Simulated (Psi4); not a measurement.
# GeH4 (germane): BLYP/def2-TZVP

Aim: the vertical ionisation energy of GeH4 (germane) at BLYP/def2-TZVP, from 2 runs. Input form: a Python script.

Program for the calculation: Psi4 1.11.

2 further runs of the same task are left out: 2 set aside as unsound or not needed.

**Experimental background.**

All the values below are taken from reference works and serve as general checks on a calculation rather than fine tests.

The Ge-H bond length of the tetrahedral molecule is given as 1.5251 Å, from infrared and Raman spectroscopy [2], and as 1.527 Å [1]. The two differ by about 0.002 Å, so either can serve as the reference for a computed geometry.

The fundamentals from vibrational spectroscopy are ν1 (a1) at 2106 cm⁻¹, ν2 (e) at 930.9 cm⁻¹, ν3 (t2) at 2113.6 cm⁻¹ and ν4 (t2) at 819.3 cm⁻¹ [3]. The antisymmetric stretch is also listed at 2114 cm⁻¹ [1]. In these older values the two stretches lie about 8 cm⁻¹ apart; later high-resolution work puts them closer still, within roughly 1 cm⁻¹, so their order is a poor test of a harmonic calculation. Against a static calculation, zero-point motion lengthens the bond by roughly 0.01 Å, and anharmonicity lowers the stretching fundamentals by roughly 80 cm⁻¹ from their harmonic values.

Soft X-ray absorption shows Ge 3p excitation lines at 124.7 and 129.7 eV [4]. These compare with energies of core-excited states, not with ground-state orbital energies.

The ⁷³Ge NMR shift is −283.7 ppm relative to Me4Ge [5], probably measured in the liquid or in solution rather than in the gas, so it is only a rough guide for the free molecule; a computed counterpart needs the shielding of both molecules at the same level of theory.

Two energies call for caution. The proton affinity, for formation of GeH5⁺, is 166.2 kcal/mol from work of 1980 [6]; it is tied to the scale of its time, and the later scale is higher. The first ionisation potential is listed as 11.33 eV [6], an old onset value well above the adiabatic threshold of about 10.5 eV from later photoionisation work, and it is not a sound reference for an adiabatic calculation.

Sources

[1] a printed reference work, on XH stretching frequencies of simple hydrides
[2] a printed reference work, on gas-phase molecular structures, bond lengths and angles
[3] a printed reference work, on vibrational frequencies of small polyatomic molecules
[4] a printed reference work, on synchrotron absorption and photoionization spectroscopy of molecules
[5] a printed reference work, on NMR chemical shifts of germanium, tin and lead
[6] a printed reference work, on gas-phase ion energetics and ionization potentials

The runs below aren't set against these values.

## (1) The structure to begin with

GeH4 has 5 atoms, charge 0, and is taken as a singlet. As SMILES, `[GeH4]`. Geometry: relaxed at PBE0-D4/def2-TZVP.

Bond lengths: Ge1–H2 1.534 Å, Ge1–H3 1.534 Å, Ge1–H4 1.534 Å, Ge1–H5 1.534 Å. Angles: H2–Ge1–H3 109.5°, H2–Ge1–H4 109.5°, H2–Ge1–H5 109.5°, H3–Ge1–H4 109.5°, H3–Ge1–H5 109.5°, H4–Ge1–H5 109.5°.

## (2) A single-point energy at BLYP/def2-TZVP

The input, run.py:

```python
import psi4

psi4.set_memory('1600 MB')
psi4.set_num_threads(1)
psi4.set_output_file('psi4.out', False)

m = psi4.geometry("""
0 1
Ge     0.000100     0.000100     0.000000
H      1.148100    -0.756300     0.680600
H     -1.238800    -0.030000     0.904200
H     -0.329200    -0.669100    -1.340600
H      0.419800     1.455400    -0.244100
units angstrom
symmetry c1
""")

psi4.set_options({
    'basis': 'def2-TZVP',
    'puream': True,
    'e_convergence': 1e-09,
    'd_convergence': 1e-08,
    'scf_type': 'pk',
    'dft_radial_points': 99,
    'dft_spherical_points': 590,
})

e = psi4.energy("BLYP")
print(f'BLYP energy: {e:.10f} Eh')
```

Run with:

```
$ python run.py
```

psi4.out:

```text
[...]
  Running in c1 symmetry.
[...]
  Nuclear repulsion =   45.420424199804401
[...]
  Multiplicity = 1
[...]
  Nalpha       = 18
  Nbeta        = 18
[...]
    Number of basis functions: 72
[...]
   @RKS iter   1: -2077.50232174342682   -1.09305e+00   4.59008e-02 ADIIS/DIIS
[...]
   @RKS iter  11: -2079.43095804449877    9.09495e-13   1.42756e-09 DIIS
[...]
    Orbital Energies [Eh]
    ---------------------
    Doubly Occupied:
       1A   -397.175221     2A    -49.181009     3A    -43.804423
       4A    -43.804423     5A    -43.804422     6A     -5.957220
       7A     -4.176268     8A     -4.176268     9A     -4.176267
      10A     -1.087434    11A     -1.087433    12A     -1.087432
      13A     -1.084855    14A     -1.084855    15A     -0.507610
      16A     -0.303388    17A     -0.303365    18A     -0.303353
[...]
  @RKS Final Energy: -2079.43095804449877
   => Energetics <=
    Nuclear Repulsion Energy =             45.4204241998044012
    One-Electron Energy =               -2986.8611950135164079
    Two-Electron Energy =                 942.5162495242244631
    DFT Exchange-Correlation Energy =     -80.5064367550110234
    Empirical Dispersion Energy =           0.0000000000000000
    VV10 Nonlocal Energy =                  0.0000000000000000
    Total Energy =                      -2079.4309580444987660
[...]
 Multipole Moments:
 ------------------------------------------------------------------------------------
     Multipole            Electronic (a.u.)      Nuclear  (a.u.)        Total (a.u.)
 ------------------------------------------------------------------------------------
 L = 1.  Multiply by 2.5417464519 to convert [e a0] to [Debye]
 Dipole X            :          0.0006779           -0.0005051            0.0001728
 Dipole Y            :          0.0005210           -0.0004041            0.0001169
 Dipole Z            :         -0.0001203            0.0001010           -0.0000193
 Magnitude           :                                                    0.0002095
[...]
```

The script printed:

```text
BLYP energy: -2079.4309580445 Eh
```

Run time: 7.5 s. Hardware: 1 thread of Intel Xeon Platinum 8375C at 2.90GHz (Ice Lake), shared host; peak memory 0.84 GiB.

## (3) The doublet cation

The input, run.py:

```python
import psi4

psi4.set_memory(1600000000)
psi4.set_num_threads(1)
psi4.core.set_output_file('run.log', False)

m = psi4.geometry("""
1 2
Ge     0.00018897     0.00018897     0.00000000
H      2.16959456    -1.42919987     1.28614760
H     -2.34099272    -0.05669178     1.70869036
H     -0.62209784    -1.26441575    -2.53336684
H      0.79330703     2.75030740    -0.46128215
units au
symmetry c1
""")

psi4.set_options({
    'basis': 'def2-TZVP',
    'reference': 'uks',
    'puream': True,
    'e_convergence': 1e-09,
    'd_convergence': 1e-08,
    'scf_type': 'pk',
    'dft_radial_points': 99,
    'dft_spherical_points': 590,
    'maxiter': 100,
})

e = psi4.energy('blyp', molecule=m)
print('E =', round(e, 9))
```

Run with:

```
$ python run.py
```

run.log:

```text
[...]
  Running in c1 symmetry.
[...]
  Nuclear repulsion =   45.420424253290960
[...]
  Multiplicity = 2
[...]
  Nalpha       = 18
  Nbeta        = 17
[...]
    Number of basis functions: 72
[...]
   @UKS iter   1: -2077.32676465147733   -9.17489e-01   4.42129e-02 DIIS/ADIIS
[...]
   @UKS iter  46: -2078.99648618261199   -3.13776e-11   3.94749e-09 DIIS
[...]
   @S^2 Observed:                7.550555845E-01
[...]
    Orbital Energies [Eh]
    ---------------------
    Alpha Occupied:
       1A   -397.483343     2A    -49.488159     3A    -44.113410
       4A    -44.111003     5A    -44.111002     6A     -6.264017
       7A     -4.487828     8A     -4.480709     9A     -4.480708
      10A     -1.396352    11A     -1.396351    12A     -1.395373
      13A     -1.390544    14A     -1.387370    15A     -0.806893
      16A     -0.603099    17A     -0.594188    18A     -0.594171
    Alpha Virtual:
      19A     -0.238359    20A     -0.229000    21A     -0.227235
      22A     -0.227216    23A     -0.102286    24A     -0.091726
      25A     -0.040427    26A     -0.037220    27A     -0.037206
[...]
  @UKS Final Energy: -2078.99648618261199
   => Energetics <=
    Nuclear Repulsion Energy =             45.4204242532909603
    One-Electron Energy =               -2975.9348618100611930
    Two-Electron Energy =                 931.7249766484034126
    DFT Exchange-Correlation Energy =     -80.2070252742449696
    Empirical Dispersion Energy =           0.0000000000000000
    VV10 Nonlocal Energy =                  0.0000000000000000
    Total Energy =                      -2078.9964861826119886
[...]
 Multipole Moments:
 ------------------------------------------------------------------------------------
     Multipole            Electronic (a.u.)      Nuclear  (a.u.)        Total (a.u.)
 ------------------------------------------------------------------------------------
 L = 1.  Multiply by 2.5417464519 to convert [e a0] to [Debye]
 Dipole X            :          0.0000374           -0.0005051           -0.0004677
 Dipole Y            :          0.0002456           -0.0004041           -0.0001584
 Dipole Z            :         -0.0003079            0.0001010           -0.0002068
 Magnitude           :                                                    0.0005354
[...]
```

The script printed:

```text
E = -2078.996486183
```

Run time: 39 s. Hardware: 1 thread of Intel Xeon Platinum 8375C at 2.90GHz (Ice Lake), shared host; peak memory 0.84 GiB.

## (4) Summary of results

Level: BLYP/def2-TZVP.

```
                                          quantity           value
                        singlet GeH4: total energy  -2079.43096 Eh
                       singlet GeH4: dipole moment          0.00 D
                         singlet GeH4: HOMO energy        -8.25 eV
                         singlet GeH4: LUMO energy         0.14 eV
                       singlet GeH4: HOMO–LUMO gap         8.39 eV
                      doublet cation: total energy  -2078.99649 Eh
doublet cation: HOMO energy (highest over α and β)       -15.48 eV
 doublet cation: LUMO energy (lowest over α and β)       -15.44 eV
                              doublet cation: ⟨S²⟩           0.755
vertical ionisation energy (to the doublet cation)       11.823 eV
```

What this shows: The vertical ionisation energy comes to 11.82 eV (273 kcal/mol). The negative HOMO energy of the first species, 8.25 eV, lies 3.57 eV below that difference.
